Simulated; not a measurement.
# W: a relaxation

Computed with an electronic-structure code (DFT PBEsol, scalar-relativistic, plane waves, PAW, unless a step's input says otherwise).

### Step 1. The starting structure

It takes space group Im-3m (No. 229, cubic). Conventional cell: a = 3.195 Å, b = 3.195 Å, c = 3.195 Å, α = 90.00°, β = 90.00°, γ = 90.00°. W (site symmetry m-3m) has 8 W at 2.77 Å as nearest neighbours.

As a file:

```
W
1.0
    -1.59730    1.59730    1.59730
     1.59730   -1.59730    1.59730
     1.59730    1.59730   -1.59730
W
1
Direct
  0.00000 0.00000 0.00000
```

Source of the structure: the Crystallography Open Database.

(A quick probe on a coarse mesh, which set the mesh and smearing, is not shown.)

### Step 3. A loose first relaxation

input.yaml

```yaml
crystal:
  lattice:
    - [-1.5973, 1.5973, 1.5973]
    - [1.5973, -1.5973, 1.5973]
    - [1.5973, 1.5973, -1.5973]
  atoms:
    - { symbol: W, position: [0.0, 0.0, 0.0] }
basis:
  ecutwfc: 420
kpoints:
  mp_grid: { grid: [8, 8, 8] }
hamiltonian:
  xc: pbesol
scf:
  occupations: { method: gaussian, width: 0.1 }
output:
  forces: true
  stress: true
  eigenvalues: true
relax:
  adjacent_minimum: "off"
  f_tol: 0.05
  max_steps: 80
  cell: { stress_tol: 0.5 }
```

**Question.** How long does this run take on 1 thread of an x86-64 CPU, shared host, and how much memory does it need?

About 1.5 s, with a peak of 0.31 GiB.
